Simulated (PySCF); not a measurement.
# GeO (SMILES [O]=[Ge]) at SVWN5/cc-pVTZ

Aim: the vertical ionisation energy of GeO at SVWN5/cc-pVTZ, from 2 runs. The job is set up through a Python script.

The calculation is run with PySCF 2.14.0.

9 further runs of the same task are left out: 4 that didn't finish, 5 set aside as unsound or not needed.

**What is known from experiment.**

Germanium monoxide is a closed-shell diatomic with ten valence electrons, isovalent with CO and SiO, and it has a short, strong and polar multiple bond.

The equilibrium Ge–O distance in the X ¹Σ⁺ ground state, compiled from spectroscopy, is 1.625 Å [2]. Two other reference works give 1.651 Å [3] and 1.650 Å [4] for the gaseous molecule. These are old values, too long by about 0.03 Å, and the shorter distance is the one to set beside a computed equilibrium geometry.

The harmonic wavenumber ωₑ of the ground state is 986.49 cm⁻¹, also a compiled spectroscopic value [2]. The observed stretching fundamental of ⁷⁴Ge¹⁶O in an inert gas matrix is 973 cm⁻¹ [5]. The two are different quantities: anharmonicity lowers the fundamental by roughly 9 cm⁻¹, and the matrix can shift it further. A harmonic calculation therefore belongs beside ωₑ.

For the strength of the bond, reference works give 669 kJ/mol [6] and, in an older compilation, a dissociation energy of 6.89 eV [7]; on a common scale they differ by about 4 kJ/mol. Both are somewhat higher than the later accepted value of roughly 660 kJ/mol. The polarity of the bond appears in a total dipole moment of 3.282 D for the gaseous molecule [1].

The compiled standard entropy of the gas, 219.91 J/(mol K) [8], is an old value, lower than later tables by about 4 J/(mol K).

Sources

[1] a printed reference work, on electric dipole moments of small molecules
[2] a printed reference work, on spectroscopic constants of ground-state diatomic molecules
[3] a printed reference work, on bond energies and lengths of gaseous monoxides
[4] a printed reference work, on bond properties of heteronuclear diatomic molecules
[5] a printed reference work, on vibrational frequencies of diatomic molecules and radicals
[6] a printed reference work, on melting points, boiling points and bond dissociation energies
[7] a printed reference work, on electron affinities and diatomic molecule dissociation energies
[8] a printed reference work, on germanium electrode potentials and thermodynamic data

The runs below aren't set against these values.

### Step 1. The structure to begin with

GeO has 2 atoms, charge 0, and is taken as a singlet. SMILES: `[O]=[Ge]`. Geometry: a GFN2-xTB relaxation, a rough one for these elements and not checked as a minimum.

Bond lengths: O1–Ge2 1.576 Å.

### Step 2. The energy at SVWN5/cc-pVTZ

The input, job.py:

```python
# GeO
from pyscf import gto, dft

molecule = gto.M(
    atom='''
O      0.000000     0.000000     0.000000
Ge     0.000000     0.000000     2.979134
''',
    unit='bohr',
    basis='cc-pvtz',
    spin=0,
    verbose=3,
    max_memory=1860,
)

calc0 = dft.RKS(molecule, xc='svwn')
calc0.conv_tol = 1e-10
calc0.grids.level = 5
calc0.kernel()
if not calc0.converged:
    calc0 = calc0.newton().run(calc0.mo_coeff, calc0.mo_occ)

e_final = calc0.e_tot
print('Final energy', e_final)
```

Launch:

```bash
$ OMP_NUM_THREADS=1 python job.py
```

What it wrote:

```text
converged SCF energy = -2148.62866902267
Final energy -2148.628669022668
```

Run time: 4.2 s. Hardware: 1 thread of Arm Neoverse V2, shared host; peak memory 0.22 GiB.

### Step 3. The doublet cation

The input, job.py:

```python
from pyscf import gto, dft

system = gto.M(
    atom='O 0.000000 0.000000 0.000000; Ge 0.000000 0.000000 1.576490',
    max_memory=1860,
    verbose=3,
    charge=1,
    spin=1,
    basis='cc-pvtz',
)

mf = dft.UKS(system, xc='svwn')
mf.conv_tol = 1e-10
mf.grids.level = 5
mf.kernel()
if not mf.converged:
    mf = mf.newton().run(mf.mo_coeff, mf.mo_occ)

e_tot = mf.e_tot
print(f'total energy: {e_tot:.8f} hartree')
```

Launch:

```bash
$ OMP_NUM_THREADS=1 python job.py
```

What it wrote:

```text
converged SCF energy = -2148.21283428476  <S^2> = 0.75333431  2S+1 = 2.0033315
total energy: -2148.21283428 hartree
```

It took 6.9 s on 1 thread of Arm Neoverse V2, shared host; peak memory 0.23 GiB.

### Step 4. Outcome

At SVWN5/cc-pVTZ:

```
                                          quantity           value
                         singlet GeO: total energy  -2148.62867 Eh
                        singlet GeO: dipole moment          2.76 D
                          singlet GeO: HOMO energy        -7.33 eV
                          singlet GeO: LUMO energy        -2.87 eV
                        singlet GeO: HOMO–LUMO gap         4.46 eV
                      doublet cation: total energy  -2148.21283 Eh
doublet cation: HOMO energy (highest over α and β)       -16.08 eV
 doublet cation: LUMO energy (lowest over α and β)       -15.38 eV
                              doublet cation: ⟨S²⟩           0.753
vertical ionisation energy (to the doublet cation)       11.315 eV
```

**Reading.** Removing an electron at fixed nuclei costs 11.32 eV (261 kcal/mol). The negative HOMO energy of the first species, 7.33 eV, lies 3.98 eV below that difference.
